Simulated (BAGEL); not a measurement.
# GaCl (SMILES [Cl][Ga]): HF/cc-pVTZ (density fitting with qzvpp-jkfit)

What is the vertical singlet–triplet gap of GaCl at HF/cc-pVTZ (density fitting with qzvpp-jkfit)? 

The results are computed with BAGEL 1.2.2.

18 further runs of the same task are left out: 6 that didn't finish, 12 set aside as unsound or not needed.

**Experimental background.**

Q: How long is the bond?
A: Electronic spectroscopy of the gaseous diatomic gives an equilibrium length r_e of 2.2017 Å for ⁶⁹Ga³⁵Cl in its ¹Σ ground state, as compiled in a reference work [1].

Q: What is the vibrational frequency?
A: The compiled harmonic wavenumber ω_e is 365.3 cm⁻¹ for the same isotopologue and state, also from electronic spectroscopy [1]. It is the harmonic constant, not the observed fundamental.

Q: How strong is the bond?
A: The compiled dissociation energy D₀ of ⁶⁹Ga³⁵Cl is 475 kJ/mol [1]. An older compilation gives 4.9 eV [2], which is the same within rounding. A well depth calculated without spin-orbit coupling should lie above D₀ by roughly 12 kJ/mol, about 2 from zero-point energy and 10 from the spin-orbit lowering of the separated atoms.

Q: Where does the molecule absorb in the ultraviolet?
A: Molecular absorption spectrometry of the gas uses a band at 248.2 nm [2].

Q: What are the nuclear quadrupole couplings?
A: For gallium, a compiled microwave value of e²Qq is −84.7 MHz [3]; a second compilation lists the same magnitude, without the sign, for ⁶⁹Ga [4]. It is an old value and outdated: later work gives a larger magnitude, roughly 92 MHz. For chlorine, the compiled microwave value is −20 MHz [3], also old and doubtful, since later work gives a smaller magnitude.

Sources

[1] a printed reference work, on Group 13 diatomic hydrides and halides
[2] a printed reference work, on molecular absorption spectrometry of diatomic metal halides
[3] a printed reference work, on nuclear quadrupole coupling in group III compounds
[4] a printed reference work, on nuclear quadrupole resonance data for metal compounds

This is context; the session makes no direct comparison.

## (1) The molecule

GaCl: 2 atoms, total charge 0, spin state singlet. As SMILES, `[Cl][Ga]`. The shape comes from GFN2-xTB, which is rough for such elements, and wasn't checked as a minimum.

Bond lengths: Cl1–Ga2 2.169 Å.

## (2) A single-point energy at HF/cc-pVTZ (density fitting with qzvpp-jkfit)

Input file hf.json:

```json
{ "bagel": [

{
  "title": "molecule",
  "basis": "cc-pvtz.json",
  "df_basis": "qzvpp-jkfit",
  "angstrom": "true",
  "geometry": [
    { "atom": "Cl", "xyz": [       0.000000,       0.000000,       0.000000 ] },
    { "atom": "Ga", "xyz": [       0.000000,       0.000000,       2.168600 ] }
  ]
},

{ "title": "hf" },

{ "title": "print", "file": "orbitals.molden", "orbitals": "true" }

]}
```

The basis set cc-pVTZ is read from a file made from the Basis Set Exchange's data (not shown).

Launch:

```sh
$ BAGEL_NUM_THREADS=1 BAGEL hf.json > hf.out
```

What it wrote:

```text
* using 1 threads per process

  ===============================================================
  ===============================================================

  *** Geometry ***

  { "atom" : "Cl", "xyz" : [      0.000000,      0.000000,      0.000000 ] },
  { "atom" : "Ga", "xyz" : [      0.000000,      0.000000,      4.098060 ] },

  Number of auxiliary basis functions:      394

  Since a DF basis is specified, we compute 2- and 3-index integrals:
    o Being stored without compression. Storage requirement is 0.019 GB

  Number of basis functions:       77
  Number of electrons      :       48

    * METHOD: MOLECULE                             0.18

  *** RHF ***

  === Nuclear Repulsion ===
   128.5974315333

      * DIIS with orbital gradients will be used.

  === RHF iteration (cc-pvtz.json) ===
      0      -2382.83113521          0.00948837           0.04
      1      -2382.87075370          0.00427590           0.04
      2      -2382.87850423          0.00070427           0.04
      3      -2382.87896832          0.00016593           0.04
      4      -2382.87899215          0.00007283           0.04
      5      -2382.87899605          0.00001947           0.04
      6      -2382.87899635          0.00000373           0.04
      7      -2382.87899636          0.00000114           0.05
      8      -2382.87899636          0.00000029           0.04
      9      -2382.87899636          0.00000006           0.04
     10      -2382.87899636          0.00000002           0.04
     11      -2382.87899636          0.00000001           0.04
    * SCF iteration converged.

    * Permanent dipole moment:
           (    0.000000,    -0.000000,    -0.789841) a.u.

    * METHOD: HF                                   0.71

    * METHOD: PRINT                                0.02

  ===============================================================
```

Run time: 1.1 s. Hardware: 1 thread of Arm Neoverse V1, shared host; peak memory 0.094 GiB.

## (3) The triplet, same level

Input file job.json:

```json
{ "bagel": [

{
  "title": "molecule",
  "basis": "cc-pvtz.json",
  "df_basis": "qzvpp-jkfit",
  "angstrom": "true",
  "geometry": [
    { "atom": "Cl", "xyz": [    0.000000,    0.000000,    0.000000 ] },
    { "atom": "Ga", "xyz": [    0.000000,    0.000000,    2.168600 ] }
  ]
},
{ "title": "uhf", "nopen": 2 },
{ "title": "print", "file": "orbitals.molden", "orbitals": "true" }

]}
```

The basis set cc-pVTZ is read from a file made from the Basis Set Exchange's data (not shown).

Launch:

```sh
$ BAGEL_NUM_THREADS=1 BAGEL job.json > job.out
```

What it wrote:

```text
* using 1 threads per process

  ===============================================================
  ===============================================================

  *** Geometry ***

  { "atom" : "Cl", "xyz" : [      0.000000,      0.000000,      0.000000 ] },
  { "atom" : "Ga", "xyz" : [      0.000000,      0.000000,      4.098060 ] },

  Number of auxiliary basis functions:      394

  Since a DF basis is specified, we compute 2- and 3-index integrals:
    o Being stored without compression. Storage requirement is 0.019 GB

  Number of basis functions:       77
  Number of electrons      :       48

    * METHOD: MOLECULE                             0.17

  *** Open-shell HF ***

  === Nuclear Repulsion ===
   128.5974315333

      * DIIS with orbital gradients will be used.

  === UHF iteration (cc-pvtz.json) ===
      0      -2382.72998308          0.01386642           0.08
      1      -2382.77110163          0.00691421           0.08
      2      -2382.77992701          0.00339480           0.08
      3      -2382.78202219          0.00121439           0.08
      4      -2382.78312142          0.00040430           0.08
      5      -2382.78322156          0.00020477           0.08
      6      -2382.78329235          0.00007584           0.08
      7      -2382.78330233          0.00002273           0.08
      8      -2382.78330369          0.00000906           0.08
      9      -2382.78330391          0.00000262           0.08
     10      -2382.78330394          0.00000088           0.09
     11      -2382.78330394          0.00000035           0.08
     12      -2382.78330394          0.00000016           0.08
     13      -2382.78330394          0.00000007           0.08
     14      -2382.78330394          0.00000003           0.09
     15      -2382.78330394          0.00000002           0.09
     16      -2382.78330394          0.00000001           0.09
    * SCF iteration converged.

    * S^2 (UHF) is 2.0065

    * Permanent dipole moment:
           (    0.000000,    -0.000000,    -0.883169) a.u.

    * METHOD: UHF                                  1.60

    * METHOD: PRINT                                0.02

  ===============================================================
```

Wall time 1.9 s (1 thread of Arm Neoverse V1, shared host); peak memory 0.095 GiB.

## (4) Results

At HF/cc-pVTZ (density fitting with qzvpp-jkfit):

| quantity | value |
| --- | --- |
| singlet: total energy | -2382.87900 Eh |
| singlet: dipole moment | 2.01 D |
| singlet: HOMO energy | -9.45 eV |
| singlet: LUMO energy | 0.95 eV |
| singlet: HOMO–LUMO gap | 10.40 eV |
| triplet: total energy | -2382.78330 Eh |
| triplet: dipole moment | 2.24 D |
| triplet: ⟨S²⟩ | 2.006 |
| vertical energy of the triplet above the singlet | 2.604 eV |

What this shows: At this shape the triplet lies 2.60 eV (60 kcal/mol) above the singlet.
